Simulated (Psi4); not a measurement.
**SiH2 (SMILES [SiH2]): MP4/pcSseg-2**

Aim: the energy difference between two shapes of SiH2 at MP4/pcSseg-2, from 2 runs. 

The results are computed with Psi4 1.11.

4 further runs of the same task are left out: 1 that didn't finish, 3 set aside as unsound or not needed.

**What is known from experiment.**

Silylene is a bent molecule with a singlet ground state, in which silicon keeps a lone pair of largely s character and binds the two hydrogens mainly through its p orbitals, so that the H–Si–H angle lies close to a right angle. Reference works give this angle as 92.5° [1] and, for the effective r₀ structure, 92.1° [4]; the Si–H bond length is given as 0.1516 nm [1].

The compiled rotational constants of the ground vibrational level are A₀ = 8.096 cm⁻¹, B₀ = 7.021 cm⁻¹ and C₀ = 3.700 cm⁻¹ [4]. Zero-point motion lowers them slightly, by roughly 2% or less, from the constants of the static equilibrium geometry.

The lone pair also governs the lowest singlet excitation, Ã ¹B₁ ← X̃¹A₁, which promotes one of its electrons into the empty out-of-plane p orbital. Laser-induced fluorescence in silane or disilane plasmas uses excitation at 580 nm [5]. This wavelength pumps a single vibronic band, and is neither an absorption maximum nor a vertical excitation energy.

For the energy of forming the molecule from the elements, a reference work gives an enthalpy of 273 ± 2 kJ/mol for the singlet at 298 K [3]. Older compiled values are lower: kinetic work is quoted at 243, 248, 254 ± 5 and 256 ± 5 kJ/mol [1], and another compilation gives 245.2 ± 15 kJ/mol at 298 K [2]. Later work supports a value near 273 kJ/mol, which is therefore the one to set beside a calculation. The comparison requires the singlet state, since the triplet lies well above it. As compiled figures, these values suit a general check of structure and energetics better than a fine test of method.

Sources

[1] a printed reference work, on structures and heats of formation of silylenes
[2] a printed reference work, on heats of formation of free radicals
[3] a printed reference work, on enthalpies of formation of free radicals
[4] a printed reference work, on rotational constants and geometry of small molecules
[5] a printed reference work, on laser-induced fluorescence detection of plasma species

This is context; the session makes no direct comparison.

## Step 1: The structure to begin with

SiH2 has 3 atoms, charge 0, and is taken as a singlet. SMILES: `[SiH2]`. The coordinates come from a PBE0-D4/def2-TZVP relaxation.

Bond lengths: Si1–H2 1.525 Å, Si1–H3 1.525 Å. Angles: H2–Si1–H3 91.2°.

## Step 2: The energy at MP4/pcSseg-2

Input file h2si.xyz:

```xyz
3
H2Si
Si    -0.491200     0.468600    -0.213600
H      0.840300     0.578600     0.522500
H     -0.349100    -1.047200    -0.308900
```

Input file calc.py:

```python
import psi4

psi4.set_memory('1600 MB')
psi4.set_num_threads(1)
psi4.core.set_output_file('output.dat', False)

with open('h2si.xyz') as f:
    atoms = ''.join(f.readlines()[2:])
geom = psi4.geometry('0 1\n' + atoms + 'symmetry c1')

psi4.set_options({
    'basis': 'pcSseg-2',
    'reference': 'rhf',
    'scf_type': 'pk',
})

e_tot, wfn = psi4.energy('mp4', return_wfn=True)
print(f'total energy {e_tot:.8f} hartree = {e_tot * 27.211386:.5f} eV')
for k, v in sorted(psi4.core.scalar_variables().items()):
    print(f'{k:45s} {v:18.10f}')
```

The run is started by

```sh
$ python calc.py
```

output.dat:

```text
[...]
  Running in c1 symmetry.
[...]
  Nuclear repulsion =    9.956246036569164
[...]
  Multiplicity = 1
[...]
  Nalpha       = 8
  Nbeta        = 8
[...]
    Number of basis functions: 71
[...]
   @RHF iter   1:  -290.01870010784177   -5.75759e-01   2.32460e-03 DIIS/ADIIS
[...]
   @RHF iter   9:  -290.02870118118869   -5.74119e-12   3.80297e-09 DIIS
[...]
    Orbital Energies [Eh]
    ---------------------
    Doubly Occupied:
       1A    -68.799876     2A     -6.144410     3A     -4.248152
       4A     -4.246609     5A     -4.246025     6A     -0.672799
       7A     -0.455714     8A     -0.339234
[...]
  @RHF Final Energy:  -290.02870118118869
   => Energetics <=
    Nuclear Repulsion Energy =              9.9562460365691638
    One-Electron Energy =                -421.6642536147424494
    Two-Electron Energy =                 121.6793063969846003
    Total Energy =                       -290.0287011811886941
[...]
 Multipole Moments:
 ------------------------------------------------------------------------------------
     Multipole            Electronic (a.u.)      Nuclear  (a.u.)        Total (a.u.)
 ------------------------------------------------------------------------------------
 L = 1.  Multiply by 2.5417464519 to convert [e a0] to [Debye]
 Dipole X            :         -1.3359996            1.3986185            0.0626189
 Dipole Y            :          1.1791877           -1.2344223           -0.0552346
 Dipole Z            :          0.0000000            0.0000000            0.0000000
 Magnitude           :                                                    0.0834984
[...]
      * MP2 total energy:                   -290.291437564554
[...]
      * MP3 total energy:                   -290.311108027858
[...]
```

Run time: 5.7 s. Hardware: 1 thread of Intel Xeon Platinum 8488C (Sapphire Rapids), shared host; peak memory 0.4 GiB.

## Step 3: The distorted shape

Input file calc.dat:

```
memory 1600 MB

molecule molecule1 {
  Si
  H 1 r2
  H 1 r3 2 a3

  r2 = 1.486759
  r3 = 1.565109
  a3 = 95.04997
  symmetry c1
}

set reference rhf
set scf_type pk

E = energy('mp4/pcSseg-2')
print_variables()
```

The run is started by

```sh
$ psi4 calc.dat calc.out -n 1
```

calc.out:

```text
[...]
  Running in c1 symmetry.
[...]
  Nuclear repulsion =    9.951521031720437
[...]
  Multiplicity = 1
[...]
  Nalpha       = 8
  Nbeta        = 8
[...]
    Number of basis functions: 71
[...]
   @RHF iter   1:  -290.01750284199028   -5.77367e-01   2.33938e-03 DIIS/ADIIS
[...]
   @RHF iter   9:  -290.02791218915542   -4.37694e-12   3.90804e-09 DIIS
[...]
    Orbital Energies [Eh]
    ---------------------
    Doubly Occupied:
       1A    -68.800126     2A     -6.144724     3A     -4.248483
       4A     -4.246983     5A     -4.246342     6A     -0.672996
       7A     -0.462693     8A     -0.334518
[...]
  @RHF Final Energy:  -290.02791218915542
   => Energetics <=
    Nuclear Repulsion Energy =              9.9515210317204374
    One-Electron Energy =                -421.6451377857587204
    Two-Electron Energy =                 121.6657045648828586
    Total Energy =                       -290.0279121891554155
[...]
 Multipole Moments:
 ------------------------------------------------------------------------------------
     Multipole            Electronic (a.u.)      Nuclear  (a.u.)        Total (a.u.)
 ------------------------------------------------------------------------------------
 L = 1.  Multiply by 2.5417464519 to convert [e a0] to [Debye]
 Dipole X            :          1.3124438           -1.3621812           -0.0497375
 Dipole Y            :          1.0466243           -1.1786597           -0.1320354
 Dipole Z            :          0.0000000            0.0000000            0.0000000
 Magnitude           :                                                    0.1410927
[...]
      * MP2 total energy:                   -290.290285813418
[...]
      * MP3 total energy:                   -290.309956480761
[...]
```

Wall time 5.7 s (1 thread of Intel Xeon Platinum 8488C (Sapphire Rapids), shared host); peak memory 0.4 GiB.

## Step 4: Results

Level: MP4/pcSseg-2.

| quantity | value |
| --- | --- |
| first shape: total energy | -290.31959 Eh |
| first shape: HOMO energy (Hartree–Fock orbitals) | -9.23 eV |
| first shape: LUMO energy (Hartree–Fock orbitals) | 0.04 eV |
| first shape: HOMO–LUMO gap (Hartree–Fock orbitals) | 9.28 eV |
| first shape: correlation energy | -290.9 mEh |
| distorted shape: total energy | -290.31845 Eh |
| distorted shape: HOMO energy (Hartree–Fock orbitals) | -9.10 eV |
| distorted shape: LUMO energy (Hartree–Fock orbitals) | 0.04 eV |
| distorted shape: HOMO–LUMO gap (Hartree–Fock orbitals) | 9.14 eV |
| distorted shape: correlation energy | -290.5 mEh |
| energy change with the atoms displaced | 0.031 eV |

**Reading.** With the atoms displaced the energy rises by 0.03 eV (0.7 kcal/mol). The first shape isn't relaxed at this level, so the change isn't measured from a minimum.
